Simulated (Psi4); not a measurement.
# CaH (SMILES [CaH]) at UTPSS/def2-TZVPP, part 2 of 2

Psi4 1.11.

## (3) The singlet cation: the energy at TPSS/def2-TZVPP

cah.xyz

```xyz
2
CaH
Ca     0.000000     0.000000     0.020040
H      0.000000     0.000000     2.009840
```

job.py

```python
import psi4

psi4.set_memory('2200 MB')
psi4.set_num_threads(1)
psi4.set_output_file('output.dat', False)

with open('cah.xyz') as f:
    atoms = ''.join(f.readlines()[2:])
molecule = psi4.geometry('1 1\n' + atoms + 'symmetry c1\nno_reorient\nno_com')

psi4.set_options({
    'basis': 'def2-TZVPP',
    'puream': True,
    'e_convergence': 1e-09,
    'd_convergence': 1e-08,
    'scf_type': 'pk',
    'dft_radial_points': 99,
    'dft_spherical_points': 590,
})

energy_value, wavefunction = psi4.energy("tpss", return_wfn=True)
psi4.oeprop(wavefunction, "MAYER_INDICES", "MULLIKEN_CHARGES", "DIPOLE", title="TPSS")
print('E =', round(energy_value, 9))
```

On the command line:

```bash
$ python job.py
```

output.dat:

```text
Psi4 1.11 release

   => Loading Basis Set <=

    Name: DEF2-TZVPP
    Role: ORBITAL
    Keyword: BASIS

         ---------------------------------------------------------
                                   SCF
                              RKS Reference
                        1 Threads,   2098 MiB Core
         ---------------------------------------------------------

  ==> Geometry <==

    Molecular point group: c1
    Full point group: C_inf_v

    Geometry (in Angstrom), charge = 1, multiplicity = 1:

       Center              X                  Y                   Z               Mass
    ------------   -----------------  -----------------  -----------------  -----------------
         CA           0.000000000000     0.000000000000     0.020040000000    39.962590863000
         H            0.000000000000     0.000000000000     2.009840000000     1.007825032230

  Running in c1 symmetry.

  Rotational constants: A = ************  B =      4.12458  C =      4.12458 [cm^-1]
  Rotational constants: A = ************  B = 123651.77889  C = 123651.77889 [MHz]
  Nuclear repulsion =    5.318898488993868

  Charge       = 1
  Multiplicity = 1
  Electrons    = 20
  Nalpha       = 10
  Nbeta        = 10

  ==> Algorithm <==

  SCF Algorithm Type is PK.
  DIIS enabled.
  MOM disabled.
  Fractional occupation disabled.
  Guess Type is SAD.
  Energy threshold   = 1.00e-09
  Density threshold  = 1.00e-08
  Integral threshold = 1.00e-12

  ==> Primary Basis <==

  Basis Set: DEF2-TZVPP
    Blend: DEF2-TZVPP
    Number of shells: 20
    Number of basis functions: 50
    Number of Cartesian functions: 54
    Spherical Harmonics?: true
    Max angular momentum: 2

  ==> DFT Potential <==

   => LibXC <=

    Version 7.1.2

   => Composite Functional: TPSS <=

    TPSS Meta-GGA XC Functional

    Deriv               =              1
    GGA                 =           TRUE
    Meta                =           TRUE

    Exchange Hybrid     =          FALSE
    MP2 Hybrid          =          FALSE

   => Exchange Functionals <=

    1.0000   XC_MGGA_X_TPSS

   => Correlation Functionals <=

    1.0000   XC_MGGA_C_TPSS

   => LibXC Density Thresholds  <==

    XC_MGGA_C_TPSS:  1.00E-15
    XC_MGGA_X_TPSS:  1.00E-15

   => Molecular Quadrature <=

    Radial Scheme          =       TREUTLER
    Pruning Scheme         =           NONE
    Nuclear Scheme         =       TREUTLER

    Blocking Scheme        =         OCTREE
    BS radius alpha        =              1
    Pruning alpha          =              1
    Radial Points          =             99
    Spherical Points       =            590
    Total Points           =         110874
    Total Blocks           =            911
    Max Points             =            256
    Max Functions          =             50
    Weights Tolerance      =       1.00E-15

  ==> Integral Setup <==

  Using in-core PK algorithm.
   Calculation information:
      Number of atoms:                   2
      Number of AO shells:              20
      Number of primitives:             41
      Number of atomic orbitals:        54
      Number of basis functions:        50

      Integral cutoff                 1.00e-12
      Number of threads:                 1

  Performing in-core PK
  Using 1626900 doubles for integral storage.
  We computed 22140 shell quartets total.
  Whereas there are 22155 unique shell quartets.

  ==> DiskJK: Disk-Based J/K Matrices <==

    J tasked:                  Yes
    K tasked:                   No
    wK tasked:                  No
    Memory [MiB]:             1219
    Schwarz Cutoff:          1E-12

  Cached 100.0% of DFT collocation blocks in 0.346 [GiB].

  Minimum eigenvalue in the overlap matrix is 1.9676234125E-02.
  Reciprocal condition number of the overlap matrix is 5.1266226967E-03.
    Using symmetric orthogonalization.

  ==> Pre-Iterations <==

  SCF Guess: Superposition of Atomic Densities via on-the-fly atomic UHF (no occupation information).

   -------------------------
    Irrep   Nso     Nmo
   -------------------------
     A         50      50
   -------------------------
    Total      50      50
   -------------------------

  ==> Iterations <==

                        Total Energy        Delta E     RMS |[F,P]|

   @RKS iter SAD:  -677.88023291493198   -6.77880e+02   0.00000e+00
   @RKS iter   1:  -677.89013710292761   -9.90419e-03   4.63499e-03 DIIS/ADIIS
   @RKS iter   2:  -677.64558503936291    2.44552e-01   8.85079e-03 DIIS/ADIIS
   @RKS iter   3:  -677.94437817028836   -2.98793e-01   1.00904e-03 DIIS/ADIIS
   @RKS iter   4:  -677.94525136913808   -8.73199e-04   4.35892e-04 DIIS/ADIIS
   @RKS iter   5:  -677.94590372181096   -6.52353e-04   1.12999e-04 DIIS/ADIIS
   @RKS iter   6:  -677.94591648373409   -1.27619e-05   3.15284e-05 DIIS
   @RKS iter   7:  -677.94591794525502   -1.46152e-06   2.85494e-06 DIIS
   @RKS iter   8:  -677.94591796328280   -1.80278e-08   2.65269e-07 DIIS
   @RKS iter   9:  -677.94591796343093   -1.48134e-10   2.37434e-08 DIIS
   @RKS iter  10:  -677.94591796343150   -5.68434e-13   1.67529e-09 DIIS
  Energy and wave function converged.

  ==> Post-Iterations <==

   Electrons on quadrature grid:
      Ntotal   =   20.0000000772 ; deviation = 7.722e-08

    Orbital Energies [Eh]
    ---------------------

    Doubly Occupied:

       1A   -144.983503     2A    -15.391658     3A    -12.540900
       4A    -12.540900     5A    -12.540189     6A     -1.955593
       7A     -1.260716     8A     -1.260716     9A     -1.247496
      10A     -0.391343

    Virtual:

      11A     -0.285598    12A     -0.260282    13A     -0.260282
      14A     -0.254899    15A     -0.254899    16A     -0.238477
      17A     -0.191818    18A     -0.191818    19A     -0.082854
      20A     -0.080202    21A     -0.036498    22A     -0.036498
      23A     -0.033990    24A     -0.015292    25A     -0.015292
      26A     -0.011016    27A     -0.011016    28A      0.045263
      29A      0.238954    30A      0.532534    31A      0.532534
      32A      0.578016    33A      0.637232    34A      0.637232
      35A      0.821012    36A      1.041533    37A      1.041533
      38A      1.048281    39A      1.059584    40A      1.059584
      41A      1.291302    42A      2.406786    43A      3.133165
      44A      3.133165    45A      3.179866    46A      3.179866
      47A      3.371866    48A      3.676760    49A      3.676760
      50A      3.982296

    Final Occupation by Irrep:
              A
    DOCC [    10 ]
    NA   [    10 ]
    NB   [    10 ]

  @RKS Final Energy:  -677.94591796343150

   => Energetics <=

    Nuclear Repulsion Energy =              5.3188984889938684
    One-Electron Energy =                -933.6086105033921285
    Two-Electron Energy =                 286.6672288340882915
    DFT Exchange-Correlation Energy =     -36.3234347831215487
    Empirical Dispersion Energy =           0.0000000000000000
    VV10 Nonlocal Energy =                  0.0000000000000000
    Total Energy =                       -677.9459179634314978

Computation Completed

Properties will be evaluated at   0.000000,   0.000000,   0.000000 [a0]

Properties computed using the SCF density matrix

 Multipole Moments:

 ------------------------------------------------------------------------------------
     Multipole            Electronic (a.u.)      Nuclear  (a.u.)        Total (a.u.)
 ------------------------------------------------------------------------------------

 L = 1.  Multiply by 2.5417464519 to convert [e a0] to [Debye]
 Dipole X            :         -0.0000000            0.0000000           -0.0000000
 Dipole Y            :          0.0000000            0.0000000            0.0000000
 Dipole Z            :         -6.3253374            4.5554494           -1.7698880
 Magnitude           :                                                    1.7698880

 ------------------------------------------------------------------------------------

	total time  =         13 seconds =       0.22 minutes

Properties will be evaluated at   0.000000,   0.000000,   0.000000 [a0]

Properties computed using the TPSS density matrix

 Multipole Moments:

 ------------------------------------------------------------------------------------
     Multipole            Electronic (a.u.)      Nuclear  (a.u.)        Total (a.u.)
 ------------------------------------------------------------------------------------

 L = 1.  Multiply by 2.5417464519 to convert [e a0] to [Debye]
 Dipole X            :         -0.0000000            0.0000000           -0.0000000
 Dipole Y            :          0.0000000            0.0000000            0.0000000
 Dipole Z            :         -6.3253374            4.5554494           -1.7698880
 Magnitude           :                                                    1.7698880

 ------------------------------------------------------------------------------------
  Mulliken Charges: (a.u.)
   Center  Symbol    Alpha    Beta     Spin     Total
       1    CA     9.40954  9.40954  0.00000  1.18092
       2     H     0.59046  0.59046  0.00000 -0.18092

   Total alpha = 10.00000, Total beta = 10.00000, Total charge =  1.00000

  Mayer Bond Indices:

  Irrep: 1 Size: 2 x 2

                 1                   2

    1     0.00000000000000     0.96887206049405
    2     0.96887206049405     0.00000000000000

  Atomic Valences:

 #  #
 Irrep: 1
      1:    0.968872060494051
      2:    0.968872060494051
```

On the terminal:

```text
E = -677.945917963
```

It took 16 s on 1 thread of Intel Xeon at 2.50GHz (Skylake/Cascade Lake), shared host; peak memory 0.6 GiB.

## (4) Results

What follows sums up all 2 parts.

At UTPSS/def2-TZVPP:

```
                                          quantity          value
                         doublet CaH: total energy  -678.15025 Eh
                        doublet CaH: dipole moment         2.20 D
   doublet CaH: HOMO energy (highest over α and β)       -3.44 eV
    doublet CaH: LUMO energy (lowest over α and β)       -2.99 eV
                                 doublet CaH: ⟨S²⟩          0.751
             doublet CaH: largest force on an atom     0.032 eV/Å
                      singlet cation: total energy  -677.94592 Eh
                       singlet cation: HOMO energy      -10.65 eV
                       singlet cation: LUMO energy       -7.77 eV
                     singlet cation: HOMO–LUMO gap        2.88 eV
vertical ionisation energy (to the singlet cation)       5.560 eV
```

**Reading.** The vertical ionisation energy comes to 5.56 eV (536 kJ/mol). 
